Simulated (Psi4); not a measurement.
**B2PLYP/def2-TZVP (density fitting for correlation) run of SiH3Br (SMILES [SiH3]Br)**

Aim: the vertical ionisation energy of SiH3Br at B2PLYP/def2-TZVP (density fitting for correlation), from 2 runs. The job is set up through a Python script.

The calculation is run with Psi4 1.11.

1 further run of the same task is left out (set aside as unsound or not needed).

**What is known from experiment.**

All values here refer to gaseous SiH₃Br and are taken from reference compilations.

Microwave spectroscopy gives the Si–Br bond length. One compilation lists 2.210 Å [4]; another lists 2.209 Å [3], an old value that is labelled as an equilibrium length but is probably an effective one. An effective length includes zero-point motion and would normally exceed the minimum-energy distance by a few thousandths of an ångström, more than the difference between the two entries.

Four of the molecule's six fundamentals, all from vibrational spectroscopy, are given here. The two Si–H stretches nearly coincide, with the symmetric ν₁ (a₁) at 2200 cm⁻¹ and the degenerate ν₄ (e) at 2196 cm⁻¹ [2]. The symmetric SiH₃ deformation ν₂ (a₁) lies at 930 cm⁻¹, and the Si–Br stretch ν₃ (a₁) at 430 cm⁻¹ [2]. These are observed transitions, not harmonic frequencies. Anharmonicity matters most for the Si–H stretches, whose harmonic wavenumbers lie higher by roughly 80 cm⁻¹, far more than the separation of ν₁ and ν₄.

Gas-phase measurement of the electric dipole moment gives a total of 1.33 ± 0.03 D [1].

Photoelectron spectroscopy of the gas gives a Si 2p binding energy of 108.0 eV [5], quoted as one energy for the 2p level as a whole.

Sources

[1] a printed reference work, on gas-phase electric dipole moments of inorganic molecules
[2] a printed reference work, on vibrational frequencies of small polyatomic molecules
[3] a printed reference work, on microwave rotational spectra and molecular bond lengths
[4] a printed reference work, on gas-phase molecular structures of inorganic molecules
[5] a printed reference work, on core-level binding energies from photoelectron spectroscopy

This is context; the session makes no direct comparison.

### 1 Starting point

SiH3Br: 5 atoms, total charge 0, spin state singlet. As SMILES, `[SiH3]Br`. The shape is that of a PBE0-D4/def2-TZVP optimisation.

Bond lengths: Si1–Br2 2.219 Å, Si1–H3 1.481 Å, Si1–H4 1.481 Å, Si1–H5 1.481 Å. Angles: Br2–Si1–H3 108.4°, Br2–Si1–H4 108.4°, Br2–Si1–H5 108.4°, H3–Si1–H4 110.5°, H3–Si1–H5 110.5°, H4–Si1–H5 110.5°.

### 2 A single-point energy at B2PLYP/def2-TZVP (density fitting for correlation)

Contents of calc.py:

```python
import psi4

psi4.set_memory('2200 MB')
psi4.set_num_threads(1)
psi4.set_output_file('brh3si.out', False)

molecule = psi4.geometry("""
0 1
Si    -0.147420     0.056100    -0.043220
Br     1.853020    -0.705130     0.543250
H     -1.064550    -0.105170     1.107850
H     -0.625550    -0.731350    -1.202270
H     -0.015510     1.485560    -0.405610
symmetry c1
""")

options = {'basis': 'def2-TZVP', 'puream': True, 'e_convergence': 1e-09, 'd_convergence': 1e-08, 'scf_type': 'pk', 'dft_radial_points': 99, 'dft_spherical_points': 590, 'num_frozen_docc': 14}
psi4.set_options(options)

energy_value, wavefunction = psi4.energy("b2plyp", return_wfn=True)
print('E =', round(energy_value, 9))
```

The run is started by

```bash
python calc.py
```

brh3si.out:

```text
[...]
  Running in c1 symmetry.
[...]
  Nuclear repulsion =  150.830234135502508
[...]
  Multiplicity = 1
[...]
  Nalpha       = 26
  Nbeta        = 26
[...]
    Number of basis functions: 103
[...]
   @RKS iter   1: -2864.58236784814244   -1.58749e+00   1.34947e-02 DIIS/ADIIS
[...]
   @RKS iter  10: -2864.85699223860593   -4.09273e-12   3.48992e-09 DIIS
[...]
    Orbital Energies [Eh]
    ---------------------
    Doubly Occupied:
       1A   -485.850861     2A    -67.268912     3A    -63.603417
       4A    -57.226416     5A    -57.224853     6A    -57.224853
       7A     -9.165288     8A     -6.902208     9A     -6.896407
      10A     -6.896407    11A     -5.666452    12A     -3.921939
      13A     -3.919474    14A     -3.919474    15A     -2.862511
      16A     -2.860347    17A     -2.860347    18A     -2.854948
      19A     -2.854948    20A     -0.881324    21A     -0.625209
      22A     -0.439285    23A     -0.439284    24A     -0.423145
      25A     -0.350702    26A     -0.350702
[...]
  @RKS Final Energy: -2864.85699223860593
   => Energetics <=
    Nuclear Repulsion Energy =            150.8302341355025078
    One-Electron Energy =               -4286.3304567252507695
    Two-Electron Energy =                1324.5597684286317417
    DFT Exchange-Correlation Energy =     -53.9165380774895127
    Empirical Dispersion Energy =           0.0000000000000000
    VV10 Nonlocal Energy =                  0.0000000000000000
    Total Energy =                      -2864.8569922386054714
[...]
 Multipole Moments:
 ------------------------------------------------------------------------------------
     Multipole            Electronic (a.u.)      Nuclear  (a.u.)        Total (a.u.)
 ------------------------------------------------------------------------------------
 L = 1.  Multiply by 2.5417464519 to convert [e a0] to [Debye]
 Dipole X            :          9.5779336          -10.0739417           -0.4960081
 Dipole Y            :         -3.6446973            3.8334458            0.1887485
 Dipole Z            :          2.8079565           -2.9533757           -0.1454191
 Magnitude           :                                                    0.5502697
[...]
```

On the terminal:

```text
E = -2864.984952303
```

Run time: 6.6 s. Hardware: 1 thread of AMD EPYC 9R45 (Zen 5), shared host; peak memory 1.1 GiB.

### 3 The doublet cation, same level

Contents of brh3si.py:

```python
import psi4

psi4.set_memory('2200 MB')
psi4.set_num_threads(1)
psi4.core.set_output_file('brh3si.out', False)

m = psi4.geometry("""
1 2
Si
Br 1 2.219274
H 1 1.480573 2 108.39399
H 1 1.480568 3 110.52685 2 118.65793
H 1 1.480568 4 110.52754 3 -122.68346
units angstrom
symmetry c1
""")

options = {'basis': 'def2-TZVP', 'reference': 'uks', 'puream': True, 'e_convergence': 1e-09, 'd_convergence': 1e-08, 'scf_type': 'pk', 'dft_radial_points': 99, 'dft_spherical_points': 590, 'num_frozen_docc': 14, 'maxiter': 100}
psi4.set_options(options)

energy_value = psi4.energy("b2plyp")
print('E =', round(energy_value, 9))
for k, v in sorted(psi4.core.scalar_variables().items()):
    print(f'{k:45s} {v:18.10f}')
```

The run is started by

```bash
python brh3si.py
```

brh3si.out:

```text
[...]
  Running in c1 symmetry.
[...]
  Nuclear repulsion =  150.830256526786201
[...]
  Multiplicity = 2
[...]
  Nalpha       = 26
  Nbeta        = 25
[...]
    Number of basis functions: 103
[...]
   @UKS iter   1: -2864.25180016096647   -1.25692e+00   1.26021e-02 DIIS/ADIIS
[...]
   @UKS iter  15: -2864.46481071922153   -3.04681e-11   6.72351e-09 DIIS
[...]
   @S^2 Observed:                7.574713531E-01
[...]
    Orbital Energies [Eh]
    ---------------------
    Alpha Occupied:
       1A   -486.190944     2A    -67.486975     3A    -63.940864
       4A    -57.568130     5A    -57.562214     6A    -57.560704
       7A     -9.503345     8A     -7.248880     9A     -7.233255
      10A     -7.227607    11A     -5.886800    12A     -4.143068
      13A     -4.139213    14A     -4.138391    15A     -3.204712
      16A     -3.202470    17A     -3.197211    18A     -3.187150
      19A     -3.186837    20A     -1.210718    21A     -0.857120
      22A     -0.719909    23A     -0.697987    24A     -0.677748
      25A     -0.636270    26A     -0.613147
    Alpha Virtual:
[...]
  @UKS Final Energy: -2864.46481071922153
   => Energetics <=
    Nuclear Repulsion Energy =            150.8302565267862008
    One-Electron Energy =               -4271.0792430305082235
    Two-Electron Energy =                1309.5516125876679325
    DFT Exchange-Correlation Energy =     -53.7674368031673353
    Empirical Dispersion Energy =           0.0000000000000000
    VV10 Nonlocal Energy =                  0.0000000000000000
    Total Energy =                      -2864.4648107192215321
[...]
 Multipole Moments:
 ------------------------------------------------------------------------------------
     Multipole            Electronic (a.u.)      Nuclear  (a.u.)        Total (a.u.)
 ------------------------------------------------------------------------------------
 L = 1.  Multiply by 2.5417464519 to convert [e a0] to [Debye]
 Dipole X            :          0.0006852           -0.0000014            0.0006838
 Dipole Y            :          0.0755504            0.0000071            0.0755576
 Dipole Z            :         10.3237204          -11.1759563           -0.8522359
 Magnitude           :                                                    0.8555790
[...]
```

On the terminal:

```text
E = -2864.583081553
B2PLYP DOUBLE-HYBRID CORRECTION ENERGY             -0.1182708334
B2PLYP TOTAL ENERGY                             -2864.5830815526
CURRENT ENERGY                                  -2864.5830815526
CURRENT REFERENCE ENERGY                        -2864.4648107192
DD SOLVATION ENERGY                                 0.0000000000
DFT FUNCTIONAL TOTAL ENERGY                     -2864.4648107192
DFT TOTAL ENERGY                                -2864.5830815526
DFT VV10 ENERGY                                     0.0000000000
DFT XC ENERGY                                     -53.7674368032
DOUBLE-HYBRID CORRECTION ENERGY                    -0.1182708334
GRID ELECTRONS ALPHA                               25.9999998008
GRID ELECTRONS BETA                                24.9999997907
GRID ELECTRONS TOTAL                               50.9999995915
NUCLEAR REPULSION ENERGY                          150.8302565268
ONE-ELECTRON ENERGY                             -4271.0792430305
PCM POLARIZATION ENERGY                             0.0000000000
PE ENERGY                                           0.0000000000
SCF ITERATION ENERGY                            -2864.4648107192
SCF ITERATIONS                                     15.0000000000
SCF TOTAL ENERGY                                -2864.4648107192
TWO-ELECTRON ENERGY                              1309.5516125877
XC GRID RADIAL POINTS                              99.0000000000
XC GRID SPHERICAL POINTS                          590.0000000000
XC GRID TOTAL POINTS                           277430.0000000000
```

It took 14 s on 1 thread of AMD EPYC 9R45 (Zen 5), shared host; peak memory 1.1 GiB.

### 4 What came out

At B2PLYP/def2-TZVP (density fitting for correlation), 14 core orbitals frozen:

| quantity | value |
| --- | --- |
| singlet SiH3Br: total energy | -2864.98495 Eh |
| singlet SiH3Br: HOMO energy (SCF part's orbitals) | -9.54 eV |
| singlet SiH3Br: LUMO energy (SCF part's orbitals) | 0.86 eV |
| singlet SiH3Br: HOMO–LUMO gap (SCF part's orbitals) | 10.40 eV |
| doublet cation: total energy | -2864.58308 Eh |
| doublet cation: HOMO energy (SCF part's orbitals) (highest over α and β) | -16.41 eV |
| doublet cation: LUMO energy (SCF part's orbitals) (lowest over α and β) | -11.83 eV |
| doublet cation: ⟨S²⟩ | 0.757 |
| vertical ionisation energy (to the doublet cation) | 10.935 eV |

**Reading.** Removing an electron at fixed nuclei costs 10.94 eV (1055 kJ/mol). −ε(HOMO) before ionisation, 9.54 eV, is 1.39 eV below this ionisation energy.
